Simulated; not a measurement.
**quartet SiH: levels of theory compared**

Wanted: a comparison of 6 runs (U-revPBE/3-21G, UB2PLYP/3-21G, UCAM-B3LYP/6-311G**, UPBE/6-311G**, UCCSD/6-311G**, UCCSD(T)/6-311G**) of quartet SiH. 

The results are computed with an electronic-structure code.

66 further runs of the same task are left out: 2 that didn't finish, 64 set aside as unsound or not needed.

**What is known from experiment.**

Silylidyne, SiH: measured properties of the free radical

All values refer to the gas-phase diatomic molecule and, apart from the plasma measurement, describe its ground state. All are taken from reference works.

Electronic spectroscopy gives the rotational constant of the X ²Π state, B_e = 7.500 cm⁻¹ [5]. For ²⁸SiH this constant corresponds to the compiled bond lengths, which are 1.520 Å [2] and 1.521 Å [3].

For the vibration, molecular spectroscopy gives a harmonic wavenumber ω_e of 2045 cm⁻¹ for ²⁸SiH [4], while another compilation has 2041.8 cm⁻¹ [2]. Both are harmonic constants, so they compare directly with a calculated harmonic frequency and not with an anharmonic fundamental.

Laser-induced fluorescence detects the radical in silane or disilane plasmas, where it is excited from X ²Π to A ²Δ at 413 nm [6]. This corresponds to a photon energy of about 3.0 eV.

The compiled dissociation energy D₀ is 3.06 eV [4]. It is counted from the lowest vibrational level, so a well depth calculated without zero-point energy should be larger by roughly 0.13 eV, which far exceeds the last digit quoted.

Compiled thermochemical data give an enthalpy of formation from the elements of 376.6 ± 8.4 kJ/mol at 298 K [1]. That uncertainty, nearly 0.1 eV, limits how closely the value can test a calculated energy.

Sources

[1] a printed reference work, on enthalpies of formation of free radicals
[2] a printed reference work, on ab initio calculations of small molecule properties
[3] a printed reference work, on bond force constants and lengths of diatomic molecules
[4] a printed reference work, on spectroscopic constants of diatomic molecules
[5] a printed reference work, on spectroscopic constants of diatomic molecules
[6] a printed reference work, on laser-induced fluorescence detection of plasma species

The runs below aren't set against these values.

## (1) Starting point

SiH: 2 atoms, total charge 0, spin state quartet. As SMILES of the parent species, `[SiH]`. The shape is that of a GFN2-xTB optimisation. That shape belongs to the parent species and isn't relaxed for this state.

Bond lengths: Si1–H2 1.517 Å.

## (2) The energy at U-revPBE/3-21G (run 1)

job.yaml reads:

```yaml
crystal:
  periodic: [false, false, false]
  atoms:
    - symbol: Si
      position_ang: [0.000000, 0.000000, 0.000000]
    - symbol: H
      position_ang: [0.000000, 0.000000, 1.516560]
basis:
  gaussian: {orbitals: 3-21G.json}
total_charge: 0
magnetization: {spin_polarized: true, initial_magnetization: 3}
hamiltonian: {xc: {name: revPBE}}
accuracy: high
```

The basis set 3-21G is read from a file made from the Basis Set Exchange's data (not shown).

Run with:

```console
dft run job.yaml --threads 1 --pin off --max-ram 2610MiB --events-out events.jsonl --progress --plain --runs-dir runs
```

What it wrote:

```text
Warning: RAYON_NUM_THREADS=1 ignored (pool sized by the plan → 1); use --threads N
Functional definition: revPBE
  name "revPBE"
  parameter kappa = 1.245
  parameter beta = 0.06672455060314922
  exchange = pbe_x(kappa = kappa, mu = beta*pi^2/3)
  correlation = pbe_c(beta = beta)
284 factors; integrals over basis functions are off by at most 2.9e-9 eV
mean field evaluation 1: about -7845.9293 eV, gradient 2.3e0 eV
mean field evaluation 2: about -7845.9947 eV, gradient 1.6e0 eV
mean field evaluation 4: about -7846.0178 eV, gradient 1.7e-1 eV
mean field evaluation 8: about -7846.0162 eV, gradient 2.4e-3 eV
mean field -7846.01623932 eV, -288.3357785742 hartree, gradient 7.1e-8 eV, S^2 3.750188; 0 other end points of the search recorded, 0 dependent functions left out
reference -7846.01624217 eV, -288.3357786789 hartree; 9, 6 occupied and 6, 9 virtual orbitals, 284 factors
Total energy: -7846.01624217 eV, -288.3357786789 hartree
```

It took 0.52 s on 1 thread of Arm Neoverse V2, shared host.

## (3) A single-point energy at UB2PLYP/3-21G (run 2)

molecule.yaml reads:

```yaml
crystal:
  periodic: [false, false, false]
  atoms:
    - {symbol: Si, position_ang: [0.000000, 0.000000, 0.000000]}
    - {symbol: H, position_ang: [0.000000, 0.000000, 1.516560]}
basis:
  gaussian:
    orbitals: 3-21G.json
magnetization:
  spin_polarized: true
  initial_magnetization: 3
hamiltonian:
  xc: {name: B2PLYP}
correlation:
  frozen_orbitals: {H: 0, Si: 5}
accuracy: high
```

The basis set 3-21G is read from a file made from the Basis Set Exchange's data (not shown).

Run with:

```console
dft run molecule.yaml --threads 1 --pin off --max-ram 2610MiB --events-out events.jsonl --progress --plain --runs-dir runs
```

What it wrote:

```text
Warning: RAYON_NUM_THREADS=1 ignored (pool sized by the plan → 1); use --threads N
Functional definition: B2PLYP
  name "B2PLYP"
  parameter a = 0.53
  parameter c = 0.27
  exchange = (1 - a)*b88_x + a*exact_x
  correlation = (1 - c)*lyp_c + c*(mp2_os + mp2_ss)
284 factors; integrals over basis functions are off by at most 2.9e-9 eV
mean field evaluation 1: about -7843.5244 eV, gradient 3.2e0 eV
mean field evaluation 2: about -7843.5265 eV, gradient 3.2e0 eV
mean field evaluation 4: about -7843.7072 eV, gradient 4.6e-1 eV
mean field evaluation 8: about -7843.7167 eV, gradient 1.3e-2 eV
mean field evaluation 16: about -7843.7167 eV, gradient 1.2e-7 eV
mean field -7843.71669536 eV, -288.2512718923 hartree, gradient 7.1e-9 eV, S^2 3.751496; 0 other end points of the search recorded, 0 dependent functions left out
5 core orbitals not correlated: weight in the atoms' cores, before any rotation towards them, 1.000 or more for the frozen orbitals, at most 0.000 for the correlated occupied ones
reference -7843.71671139 eV, -288.2512724813 hartree; 4, 1 occupied and 6, 9 virtual orbitals, 284 factors
second order -0.76618728 eV of doubles, -0.00000000 eV of singles
Total energy: -7843.92358195 eV, -288.2588748343 hartree
```

Wall time 0.62 s (1 thread of Arm Neoverse V2, shared host); peak memory 0.094 GiB.

## (4) The energy at UCAM-B3LYP/6-311G(d,p) (run 3)

input.yaml reads:

```yaml
basis:
  gaussian:
    orbitals: 6-311G_st__st_-spherical.json
crystal:
  periodic: [false, false, false]
  atoms:
    - {symbol: Si, position_ang: [0.000000, 0.000000, 0.000000]}
    - {symbol: H, position_ang: [0.000000, 0.000000, 1.516560]}
magnetization:
  spin_polarized: true
  initial_magnetization: 3
hamiltonian:
  xc: {name: CAM-B3LYP}
accuracy: high
```

The basis set 6-311G** is read from a file made from the Basis Set Exchange's data (not shown).

Run with:

```console
dft run input.yaml --threads 1 --pin off --max-ram 2610MiB --events-out events.jsonl --progress --plain --runs-dir runs
```

What it wrote:

```text
Warning: RAYON_NUM_THREADS=1 ignored (pool sized by the plan → 1); use --threads N
Functional definition: CAM-B3LYP
  name "CAM-B3LYP"
  parameter alpha = 0.19
  parameter beta = 0.46
  parameter omega = 0.33/bohr
  parameter ac = 0.81
  exchange = (1 - alpha - beta)*b88_x + beta*b88_x_sr(omega) + alpha*exact_x + beta*exact_x_lr(omega)
  correlation = (1 - ac)*vwn5_c + ac*lyp_c
456 factors; integrals over basis functions are off by at most 4.1e-9 eV
154 factors; integrals over basis functions are off by at most 1.7e-9 eV
mean field evaluation 1: about -7889.1443 eV, gradient 4.0e0 eV
mean field evaluation 2: about -7889.2805 eV, gradient 1.4e0 eV
mean field evaluation 4: about -7889.2969 eV, gradient 1.6e-1 eV
mean field evaluation 8: about -7889.2997 eV, gradient 6.9e-3 eV
mean field evaluation 16: about -7889.2997 eV, gradient 2.4e-7 eV
mean field -7889.29967399 eV, -289.9264154599 hartree, gradient 6.2e-8 eV, S^2 3.751783; 0 other end points of the search recorded, 0 dependent functions left out
reference -7889.29968638 eV, -289.9264159150 hartree; 9, 6 occupied and 23, 26 virtual orbitals, 456 factors
Total energy: -7889.29968638 eV, -289.9264159150 hartree
```

Wall time 1.1 s (1 thread of Arm Neoverse V2, shared host); peak memory 0.098 GiB.

Runs 4 to 5 aren't shown in full; the table further down has their settings and results.

## (5) The energy at UCCSD(T)/6-311G(d,p) (run 6)

job.yaml reads:

```yaml
crystal:
  periodic: [false, false, false]
  atoms:
    - {symbol: Si, position_ang: [0.000000, 0.000000, 0.000000]}
    - {symbol: H, position_ang: [0.000000, 0.000000, 1.516560]}
basis:
  gaussian:
    orbitals: 6-311G_st__st_-spherical.json
magnetization:
  spin_polarized: true
  initial_magnetization: 3
correlation:
  method: ccsd_t
  frozen_orbitals: {H: 0, Si: 5}
accuracy: high
scf:
  omitted_lower_state_checks: [cluster_reference, increment]
```

The basis set 6-311G** is read from a file made from the Basis Set Exchange's data (not shown).

Run with:

```console
dft run job.yaml --threads 1 --pin off --max-ram 2610MiB --events-out events.jsonl --progress --plain --runs-dir runs
```

What it wrote:

```text
Warning: RAYON_NUM_THREADS=1 ignored (pool sized by the plan → 1); use --threads N
Functional definition: HF
  name "HF"
  exchange = exact_x
  correlation = 0
these checks for a lower state are left out or cut short: cluster_reference, increment
456 factors; integrals over basis functions are off by at most 4.1e-9 eV
mean field evaluation 1: about -7874.2660 eV, gradient 5.7e0 eV
mean field evaluation 2: about -7874.2707 eV, gradient 5.7e0 eV
mean field evaluation 4: about -7874.8350 eV, gradient 9.9e-1 eV
mean field evaluation 8: about -7874.8822 eV, gradient 1.2e-1 eV
mean field -7874.88277605 eV, -289.3966042326 hartree, gradient 1.4e-8 eV, S^2 3.752365; 0 other end points of the search recorded, 0 dependent functions left out
5 core orbitals not correlated: weight in the atoms' cores, before any rotation towards them, 1.000 or more for the frozen orbitals, at most 0.000 for the correlated occupied ones
reference -7874.88277605 eV, -289.3966042326 hartree; 4, 1 occupied and 23, 26 virtual orbitals, 456 factors
second order -1.31098476 eV of doubles, -0.00000000 eV of singles
cycle   1  -1.58423954 eV  change   -2.7e-1 eV  update   4.7e-2
cycle   2  -1.71316911 eV  change   -1.3e-1 eV  update   2.3e-2
cycle   3  -1.72722096 eV  change   -1.4e-2 eV  update   9.7e-3
cycle   4  -1.72941311 eV  change   -2.2e-3 eV  update   3.0e-3
cycle   5  -1.72920079 eV  change    2.1e-4 eV  update   1.1e-3
cycle   6  -1.72935632 eV  change   -1.6e-4 eV  update   3.1e-4
cycle   7  -1.72949150 eV  change   -1.4e-4 eV  update   8.4e-5
cycle   8  -1.72943751 eV  change    5.4e-5 eV  update   2.8e-5
cycle   9  -1.72945717 eV  change   -2.0e-5 eV  update   1.0e-5
cycle  10  -1.72945339 eV  change    3.8e-6 eV  update   2.6e-6
cycle  11  -1.72945360 eV  change   -2.1e-7 eV  update   5.8e-7
cycle  12  -1.72945360 eV  change    2.1e-9 eV  update   1.5e-7
cycle  13  -1.72945363 eV  change   -2.9e-8 eV  update   3.7e-8
cycle  14  -1.72945364 eV  change   -1.5e-8 eV  update   1.8e-8
cycle  15  -1.72945370 eV  change   -5.9e-8 eV  update   3.8e-8
cycle  16  -1.72945373 eV  change   -3.1e-8 eV  update   1.4e-8
cycle  17  -1.72945373 eV  change    1.7e-9 eV  update   3.5e-9
cycle  18  -1.72945373 eV  change   1.7e-10 eV  update  9.5e-10
cycle  19  -1.72945373 eV  change  -4.4e-10 eV  update  3.3e-10
perturbative correction -0.04155199 eV, -0.0015270075 hartree
Total energy: -7876.65378177 eV, -289.4616874924 hartree
Checks for a lower state left out: cluster_reference, increment
```

Wall time 0.34 s (1 thread of Arm Neoverse V2, shared host).

## (6) Overview of the runs

| run | level | frozen core orbitals | energy (Eh) | ⟨S²⟩ | wall time |
| --- | --- | --- | --- | --- | --- |
| 1 | U-revPBE/3-21G | – | -288.335779 | 3.750 | 0.52 s |
| 2 | UB2PLYP/3-21G | 5 | -288.258875 | 3.751 | 0.62 s |
| 3 | UCAM-B3LYP/6-311G** | – | -289.926416 | 3.752 | 1.1 s |
| 4 | UPBE/6-311G** | – | -289.778787 | 3.751 | 0.84 s |
| 5 | UCCSD/6-311G** | 5 | -289.460160 | 3.752 | 0.32 s |
| 6 | UCCSD(T)/6-311G** | 5 | -289.461687 | 3.752 | 0.34 s |

## (7) Outcome

| quantity | value |
| --- | --- |
| run 6: total energy | -289.46169 Eh |
| run 6: correlation energy (5 core orbitals frozen) | -65.1 mEh |
| run 6: (T) correction | -1.53 mEh |
| run 6: ⟨S²⟩ of the reference determinant | 3.752 |
| run 6: T1 diagnostic | 0.025 |

What this shows: Totals of different functionals can't be ranked against each other. All runs together took 3.7 s, the longest 1.1 s.
